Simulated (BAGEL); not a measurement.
# B3LYP/6-31G(d) (density fitting with cc-pvqz-jkfit, spherical functions) run of SiH3Br (SMILES [SiH3]Br)

Aim: the energy change on altering one bond length of SiH3Br at B3LYP/6-31G* (density fitting with cc-pvqz-jkfit, spherical functions), from 2 runs. 

The results are computed with BAGEL 1.2.2.

12 further runs of the same task are left out: 6 that didn't finish, 6 set aside as unsound or not needed. Runs told in other sessions of the task aren't counted.

**Experimental background.**

All values here refer to gaseous SiH₃Br and are taken from reference compilations.

Microwave spectroscopy gives the Si–Br bond length. One compilation lists 2.210 Å [4]; another lists 2.209 Å [3], an old value that is labelled as an equilibrium length but is probably an effective one. An effective length includes zero-point motion and would normally exceed the minimum-energy distance by a few thousandths of an ångström, more than the difference between the two entries.

Four of the molecule's six fundamentals, all from vibrational spectroscopy, are given here. The two Si–H stretches nearly coincide, with the symmetric ν₁ (a₁) at 2200 cm⁻¹ and the degenerate ν₄ (e) at 2196 cm⁻¹ [2]. The symmetric SiH₃ deformation ν₂ (a₁) lies at 930 cm⁻¹, and the Si–Br stretch ν₃ (a₁) at 430 cm⁻¹ [2]. These are observed transitions, not harmonic frequencies. Anharmonicity matters most for the Si–H stretches, whose harmonic wavenumbers lie higher by roughly 80 cm⁻¹, far more than the separation of ν₁ and ν₄.

Gas-phase measurement of the electric dipole moment gives a total of 1.33 ± 0.03 D [1].

Photoelectron spectroscopy of the gas gives a Si 2p binding energy of 108.0 eV [5], quoted as one energy for the 2p level as a whole.

Sources

[1] a printed reference work, on gas-phase electric dipole moments of inorganic molecules
[2] a printed reference work, on vibrational frequencies of small polyatomic molecules
[3] a printed reference work, on microwave rotational spectra and molecular bond lengths
[4] a printed reference work, on gas-phase molecular structures of inorganic molecules
[5] a printed reference work, on core-level binding energies from photoelectron spectroscopy

The runs below aren't set against these values.

**1. The molecule**

The species is SiH3Br (5 atoms), meant as a singlet with charge 0. As SMILES, `[SiH3]Br`. Geometry: relaxed at PBE0-D4/def2-TZVP.

Bond lengths: Si1–Br2 2.219 Å, Si1–H3 1.481 Å, Si1–H4 1.481 Å, Si1–H5 1.481 Å. Angles: Br2–Si1–H3 108.4°, Br2–Si1–H4 108.4°, Br2–Si1–H5 108.4°, H3–Si1–H4 110.5°, H3–Si1–H5 110.5°, H4–Si1–H5 110.5°.

**2. The energy at B3LYP/6-31G(d) (density fitting with cc-pvqz-jkfit, spherical functions)**

calc.json

```json
{ "bagel": [

{
  "title": "molecule",
  "basis": "6-31gs.json",
  "df_basis": "cc-pvqz-jkfit",
  "angstrom": "true",
  "geometry": [
    { "atom": "Si", "xyz": [      -0.147420,       0.056100,      -0.043220 ] },
    { "atom": "Br", "xyz": [       1.853020,      -0.705130,       0.543250 ] },
    { "atom": "H", "xyz": [      -1.064550,      -0.105170,       1.107850 ] },
    { "atom": "H", "xyz": [      -0.625550,      -0.731350,      -1.202270 ] },
    { "atom": "H", "xyz": [      -0.015510,       1.485560,      -0.405610 ] }
  ]
},

{
  "title": "ks",
  "xc_func": "b3lyp"
},

{
  "title": "print",
  "file": "orbitals.molden",
  "orbitals": "true"
}

]}
```

The basis set 6-31G* is read from a file made from the Basis Set Exchange's data (not shown).

Command:

```bash
BAGEL_NUM_THREADS=1 BAGEL calc.json > calc.out
```

The log of the run:

```text
* using 1 threads per process

  ===============================================================
  ===============================================================

  *** Geometry ***

  { "atom" : "Si", "xyz" : [     -0.278583,      0.106014,     -0.081674 ] },
  { "atom" : "Br", "xyz" : [      3.501700,     -1.332503,      1.026594 ] },
  { "atom" : "H", "xyz" : [     -2.011708,     -0.198742,      2.093533 ] },
  { "atom" : "H", "xyz" : [     -1.182118,     -1.382051,     -2.271961 ] },
  { "atom" : "H", "xyz" : [     -0.029310,      2.807302,     -0.766492 ] },

  Number of auxiliary basis functions:      519

  Since a DF basis is specified, we compute 2- and 3-index integrals:
    o Being stored without compression. Storage requirement is 0.013 GB

  Number of basis functions:       56
  Number of electrons      :       52

    * METHOD: MOLECULE                             0.23

  *** Kohn-Sham DFT ***

    * Removing 6984 points whose weight is below 1.00e-10
    * Grid points: 67546

  === Nuclear Repulsion ===
   150.8302341355

       - DIIS with orbital gradients will be used.

  === KS iteration (b3lyp / 6-31gs.json) ===
      0      -2777.78208468          0.16282967           0.21
      1      -2468.82893924          0.24379016           0.18
      2      -2657.30787136          0.14878152           0.17
      3      -2802.69900405          0.20314175           0.17
      4      -2854.76995057          0.12349363           0.17
      5      -2864.57981812          0.03429423           0.17
      6      -2864.06796762          0.05503668           0.17
      7      -2862.85136254          0.07878520           0.17
      8      -2865.16913111          0.00932397           0.17
      9      -2865.20195862          0.00313973           0.17
     10      -2865.20471188          0.00029048           0.17
     11      -2865.20473376          0.00003741           0.17
     12      -2865.20473453          0.00000618           0.17
     13      -2865.20473455          0.00000087           0.17
     14      -2865.20473455          0.00000022           0.17
     15      -2865.20473455          0.00000003           0.17
     16      -2865.20473455          0.00000001           0.16
     17      -2865.20473455          0.00000000           0.16
    * SCF iteration converged.

    * Permanent dipole moment:
           (    0.584600,    -0.222469,     0.171395) a.u.

    * METHOD: KS                                   3.23

    * METHOD: PRINT                                0.01

  ===============================================================
```

Wall time 3.9 s (1 thread of Arm Neoverse V2, shared host); peak memory 0.24 GiB.

**3. The distorted shape at the same level**

dft.json

```json
{ "bagel": [

{
  "title": "molecule",
  "basis": "6-31gs.json",
  "df_basis": "cc-pvqz-jkfit",
  "angstrom": true,
  "geometry": [
    { "atom": "Si", "xyz": [      -0.003994,       0.292314,       0.304465 ] },
    { "atom": "Br", "xyz": [       1.996446,      -0.468916,       0.890935 ] },
    { "atom": "H", "xyz": [      -0.921124,       0.131044,       1.455535 ] },
    { "atom": "H", "xyz": [      -0.625550,      -0.731350,      -1.202270 ] },
    { "atom": "H", "xyz": [       0.127916,       1.721774,      -0.057925 ] }
  ]
},

{
  "title": "ks",
  "xc_func": "b3lyp"
},

{
  "title": "print",
  "file": "orbitals.molden",
  "orbitals": true
}

]}
```

The basis set 6-31G* is read from a file made from the Basis Set Exchange's data (not shown).

Command:

```bash
BAGEL_NUM_THREADS=1 BAGEL dft.json > dft.out
```

The log of the run:

```text
* using 1 threads per process

  ===============================================================
  ===============================================================

  *** Geometry ***

  { "atom" : "Si", "xyz" : [     -0.007548,      0.552393,      0.575355 ] },
  { "atom" : "Br", "xyz" : [      3.772736,     -0.886123,      1.683623 ] },
  { "atom" : "H", "xyz" : [     -1.740672,      0.247637,      2.750563 ] },
  { "atom" : "H", "xyz" : [     -1.182118,     -1.382051,     -2.271961 ] },
  { "atom" : "H", "xyz" : [      0.241726,      3.253681,     -0.109462 ] },

  Number of auxiliary basis functions:      519

  Since a DF basis is specified, we compute 2- and 3-index integrals:
    o Being stored without compression. Storage requirement is 0.013 GB

  Number of basis functions:       56
  Number of electrons      :       52

    * METHOD: MOLECULE                             0.23

  *** Kohn-Sham DFT ***

    * Removing 6659 points whose weight is below 1.00e-10
    * Grid points: 67871

  === Nuclear Repulsion ===
   149.0116036745

       - DIIS with orbital gradients will be used.

  === KS iteration (b3lyp / 6-31gs.json) ===
      0      -2778.06593252          0.16246160           0.21
      1      -2467.34479213          0.24852824           0.18
      2      -2658.18872678          0.14885303           0.17
      3      -2770.40220561          0.44469568           0.17
      4      -2844.68823246          0.09870638           0.17
      5      -2864.29753315          0.04746661           0.17
      6      -2864.90489551          0.02882585           0.17
      7      -2865.08414655          0.01257770           0.17
      8      -2865.15821646          0.00401890           0.18
      9      -2865.16671875          0.00143139           0.18
     10      -2865.16796723          0.00020827           0.18
     11      -2865.16799370          0.00003767           0.18
     12      -2865.16799424          0.00001000           0.18
     13      -2865.16799427          0.00000164           0.18
     14      -2865.16799427          0.00000053           0.18
     15      -2865.16799427          0.00000019           0.18
     16      -2865.16799427          0.00000003           0.18
     17      -2865.16799427          0.00000001           0.18
    * SCF iteration converged.

    * Permanent dipole moment:
           (    0.441855,    -0.345475,    -0.056836) a.u.

    * METHOD: KS                                   3.36

    * METHOD: PRINT                                0.01

  ===============================================================
```

Run time: 3.9 s. Hardware: 1 thread of Arm Neoverse V2, shared host; peak memory 0.24 GiB.

**4. What came out**

Level: B3LYP/6-31G* (density fitting with cc-pvqz-jkfit, spherical functions).

```
                                                          quantity           value
                                         first shape: total energy  -2865.20473 Eh
                                        first shape: dipole moment          1.65 D
                                          first shape: HOMO energy        -8.09 eV
                                          first shape: LUMO energy        -0.54 eV
                                        first shape: HOMO–LUMO gap         7.56 eV
                                     distorted shape: total energy  -2865.16799 Eh
                                    distorted shape: dipole moment          1.43 D
                                      distorted shape: HOMO energy        -8.00 eV
                                      distorted shape: LUMO energy        -0.79 eV
                                    distorted shape: HOMO–LUMO gap         7.21 eV
energy change with the Si1–H4 bond stretched from 1.481 to 1.925 Å        1.000 eV
```

What this shows: With the Si1–H4 bond stretched from 1.481 to 1.925 Å the energy rises by 1.00 eV (96.5 kJ/mol). The first shape isn't relaxed at this level, so the change isn't measured from a minimum.
